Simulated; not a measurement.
# SVWN5/aug-cc-pVDZ run of GeH3Br (SMILES [GeH3][Br])

What is the vertical electron affinity of GeH3Br at SVWN5/aug-cc-pVDZ? 

The results are computed with an electronic-structure code.

50 further runs of the same task are left out: 8 that didn't finish, 42 set aside as unsound or not needed.

**What is known from experiment.**

The values concern the free molecule in the gas phase, which has $C_{3v}$ symmetry and therefore three $a_1$ and three doubly degenerate $e$ fundamentals. A reference work on vibrational spectroscopy gives all six. The Ge–H stretches are at $2116\ \mathrm{cm^{-1}}$ ($\nu_1$, $a_1$) and $2127.0\ \mathrm{cm^{-1}}$ ($\nu_4$, $e$) [1]. The GeH$_3$ deformations follow at $833\ \mathrm{cm^{-1}}$ ($\nu_2$, $a_1$) and $871.4\ \mathrm{cm^{-1}}$ ($\nu_5$, $e$), and the GeH$_3$ rock at $578.1\ \mathrm{cm^{-1}}$ ($\nu_6$, $e$) [1]. The Ge–Br stretch is the lowest, at $305\ \mathrm{cm^{-1}}$ ($\nu_3$, $a_1$) [1]. These are observed fundamentals, not harmonic wavenumbers. The difference matters most for the two Ge–H stretches, where anharmonicity places the fundamental below the harmonic value by some tens of $\mathrm{cm^{-1}}$, more than the separation between the two modes.

For the Ge–Br bond length, one reference work gives $2.297\ \mathrm{Å}$ [2], and another gives $2.299\ \mathrm{Å}$, from microwave and infrared spectroscopy [3]. The two compiled values differ by only $0.002\ \mathrm{Å}$. They serve to check a calculated bond length to about a hundredth of an ångström, but not to decide between methods whose results differ by a few thousandths.

Sources

[1] a printed reference work, on vibrational frequencies of small polyatomic molecules
[2] a printed reference work, on bond lengths, covalent radii and electronegativity differences
[3] a printed reference work, on gas-phase molecular structures, bond lengths and angles

The runs below aren't set against these values.

### Step 1. The molecule

GeH3Br: 5 atoms, total charge 0, spin state singlet. SMILES: `[GeH3][Br]`. The shape is that of a PBE0-D4/def2-TZVP optimisation.

Bond lengths: Ge1–Br2 2.309 Å, Ge1–H3 1.532 Å, Ge1–H4 1.532 Å, Ge1–H5 1.532 Å. Angles: Br2–Ge1–H3 107.2°, Br2–Ge1–H4 107.2°, Br2–Ge1–H5 107.2°, H3–Ge1–H4 111.7°, H3–Ge1–H5 111.7°, H4–Ge1–H5 111.7°.

### Step 2. The energy at SVWN5/aug-cc-pVDZ

job.yaml reads:

```yaml
basis:
  gaussian:
    orbitals: aug-cc-pVDZ
crystal:
  periodic: [false, false, false]
  atoms:
    - {symbol: Ge, position_ang: [0.139040, 0.013690, -0.129150]}
    - {symbol: Br, position_ang: [-1.548450, -0.152490, 1.438270]}
    - {symbol: H, position_ang: [0.128210, 1.452190, -0.655100]}
    - {symbol: H, position_ang: [-0.172230, -0.995930, -1.238090]}
    - {symbol: H, position_ang: [1.453450, -0.317450, 0.584070]}
hamiltonian:
  xc: {name: SVWN5}
accuracy: high
output: {orbitals: {seedname: orbitals}}
```

Run with:

```console
$ dft run job.yaml --threads 1 --pin off --max-ram 3480MiB --events-out events.jsonl --progress --plain --runs-dir runs
```

Standard output:

```text
Warning: RAYON_NUM_THREADS=1 ignored (pool sized by the plan → 1); use --threads N
Functional definition: SVWN5
  name "SVWN5"
  exchange = slater_x
  correlation = vwn5_c
1965 factors; integrals over basis functions are off by at most 4.5e-9 eV
mean field evaluation 1: about -126428.8071 eV, gradient 1.5e1 eV
mean field evaluation 2: about -126429.2823 eV, gradient 9.6e0 eV
mean field evaluation 4: about -126429.6387 eV, gradient 9.7e-1 eV
mean field evaluation 8: about -126429.6395 eV, gradient 8.0e-3 eV
mean field evaluation 16: about -126429.6395 eV, gradient 4.4e-8 eV
mean field -126429.63952444 eV, -4646.2035554356 hartree, gradient 4.4e-8 eV, S^2 0.000000; 0 other end points of the search recorded, 0 dependent functions left out
reference -126429.63953080 eV, -4646.2035556692 hartree; 35, 35 occupied and 64, 64 virtual orbitals, 1965 factors
Total energy: -126429.63953080 eV, -4646.2035556692 hartree
```

Wall time 7.2 s (1 thread of Arm Neoverse V1, shared host); peak memory 0.25 GiB.

### Step 3. The doublet anion at the same level

molecule.yaml reads:

```yaml
crystal:
  periodic: [false, false, false]
  atoms:
    - {symbol: Ge, position_ang: [0.139040, 0.013690, -0.129150]}
    - {symbol: Br, position_ang: [-1.548450, -0.152490, 1.438270]}
    - {symbol: H, position_ang: [0.128210, 1.452190, -0.655100]}
    - {symbol: H, position_ang: [-0.172230, -0.995930, -1.238090]}
    - {symbol: H, position_ang: [1.453450, -0.317450, 0.584070]}
basis:
  gaussian: {orbitals: aug-cc-pVDZ}
magnetization: {spin_polarized: true, initial_magnetization: 1}
output: {orbitals: {seedname: orbitals}}
accuracy: high
hamiltonian: {xc: {name: SVWN5}}
total_charge: -1
```

Run with:

```console
$ dft run molecule.yaml --threads 1 --pin off --max-ram 3480MiB --events-out events.jsonl --progress --plain --runs-dir runs
```

Standard output:

```text
Warning: RAYON_NUM_THREADS=1 ignored (pool sized by the plan → 1); use --threads N
[... 4 set-up lines as earlier in the session ...]
1966 factors; integrals over basis functions are off by at most 4.5e-9 eV
mean field evaluation 1: about -126426.9218 eV, gradient 2.0e1 eV
mean field evaluation 2: about -126423.4980 eV, gradient 2.9e1 eV
mean field evaluation 4: about -126429.5437 eV, gradient 2.3e0 eV
mean field evaluation 8: about -126429.5936 eV, gradient 2.2e-2 eV
mean field evaluation 16: about -126429.5936 eV, gradient 2.2e-5 eV
mean field evaluation 32: about -126429.3482 eV, gradient 1.9e0 eV
mean field -126429.59357174 eV, -4646.2018667048 hartree, gradient 7.4e-8 eV, S^2 0.750237; 7 other end points of the search recorded, 0 dependent functions left out
reference -126429.59357432 eV, -4646.2018667996 hartree; 36, 35 occupied and 63, 64 virtual orbitals, 1966 factors
Total energy: -126429.59357432 eV, -4646.2018667996 hartree
```

Wall time 14 s (1 thread of Arm Neoverse V1, shared host); peak memory 0.33 GiB.

### Step 4. Results

At SVWN5/aug-cc-pVDZ:

| quantity | value |
| --- | --- |
| singlet GeH3Br: total energy | -4646.20356 Eh |
| singlet GeH3Br: HOMO energy | -7.09 eV |
| singlet GeH3Br: LUMO energy | -1.96 eV |
| singlet GeH3Br: HOMO–LUMO gap | 5.14 eV |
| doublet anion: total energy | -4646.20187 Eh |
| doublet anion: HOMO energy (highest over α and β) | 1.70 eV |
| doublet anion: LUMO energy (lowest over α and β) | 2.03 eV |
| doublet anion: ⟨S²⟩ | 0.750 |
| vertical electron affinity (to the doublet anion) | -0.046 eV |

**Reading.** The anion lies 0.05 eV (4.4 kJ/mol) above the neutral: the electron isn't bound at this level, and such a value depends on the basis. The HOMO (doublet anion) lies at positive energy, 1.70 eV, as semi-local functionals often give for anions; only total energies tell whether the electron is bound.
